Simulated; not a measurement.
**A single-point run on PbSe**

One self-consistent run on PbSe (a crystal from a database, its volume scaled a little), nothing relaxed, to see its forces and stress, its levels, and how its atoms share the electrons.

Program: an electronic-structure code. Level of theory: DFT, PBE, no spin polarisation, plane waves, PAW. These are calculated values, not measurements.

## Step 1: The cell

The structure is cubic, space group Fm-3m (No. 225). Conventional cell: a = 6.102 Å, b = 6.102 Å, c = 6.102 Å, α = 90.00°, β = 90.00°, γ = 90.00°. Pb (site symmetry m-3m) is surrounded by 6 Se at 3.05 Å. Around Se (site symmetry m-3m) lie 6 Pb at 3.05 Å.

Its coordinates follow in the input file.

It is a restart: the density comes from an earlier run on this cell.

## Step 2: The run

The input, input.yaml:

```yaml
crystal:
  lattice:
    - [0.0, 3.051233, 3.051233]
    - [3.051233, 0.0, 3.051233]
    - [3.051233, 3.051233, 0.0]
  atoms:
    - { symbol: Pb, position: [0.0, 0.0, 0.0] }
    - { symbol: Se, position: [0.5, 0.5, 0.5] }
  symmetry: { tolerance: 0.0003 }
kpoints:
  mp_grid: { grid: [7, 7, 7], shift: [0, 0, 0] }
  band_path:
    path:
      - [0.375, 0.375, 0.75]
      - [0.0, 0.0, 0.0]
      - [0.5, 0.5, 0.5]
      - [0.5, 0.25, 0.75]
      - [0.5, 0.0, 0.5]
    npoints: 13
magnetization:
  spin_polarized: false
scf:
  occupations: { method: fermi_dirac }
  lower_state_search: "off"
  max_iter: 200
hamiltonian:
  pseudopotentials: { kind: paw }
  xc: pbe
basis:
  ecutwfc: 420
  fft_grid_basis: typed
output:
  forces: true
  stress: true
  eigenvalues: true
  bader: true
  populations: true
  elf: true
  write_potential: true
  volumetric_format: npy
  dos:
    e_range: [-12, 8]
    de: 0.05
    projected: { site_lists: { Pb: [Pb], Se: [Se] } }
checkpoint:
  read: saved_state
```

Before running it: what results should come out? Wanted: largest force; pressure; gap; Bader charges.

**Answer**, as computed:

```
                                      quantity                 value
                                 largest force            0.000 eV/Å
                                      pressure               2.9 GPa
formation energy (elements from separate runs)         -0.55 eV/atom
                           gap (mesh and path)       0.26 eV, direct
                                 Bader charges  Pb +0.87, Se -0.87 e
```

It is gapped: 0.26 eV, direct at the points sampled. The run has no spin-orbit coupling, which matters for the gap with elements this heavy. Against the elements' reference phases (Pb fcc, Se trigonal (grey) selenium; separate runs with the same functional) the formation energy is -0.55 eV per atom, so it is bound against them, though other compounds may compete. At 2.9 GPa the cell is compressed and would expand. Pb loses most charge (+0.87 e on average) and Se gains most (-0.87 e).

Against the measured gap of PbSe, 0.15 eV (direct; 4.2 K; a printed reference work, monograph), the calculated 0.26 eV is off by +70.0 %. 2 values of this kind are on record (0.15 to 0.28 eV); this one was drawn at random. The calculation is for zero temperature, without spin-orbit coupling, at a pressure of 2.9 GPa, and reads a Kohn-Sham gap on the points sampled.

Caveats: the mesh misses a band edge that the path finds.

**Sources of the measured values.**

A printed reference work, monograph reports, for a bulk crystal of PbSe at 4.2 K: band gap 0.15 eV (direct).

Time and hardware: the run behind this (2 atoms in its input) needed 8.8 s on one thread (processor not recorded). The program was a development build.
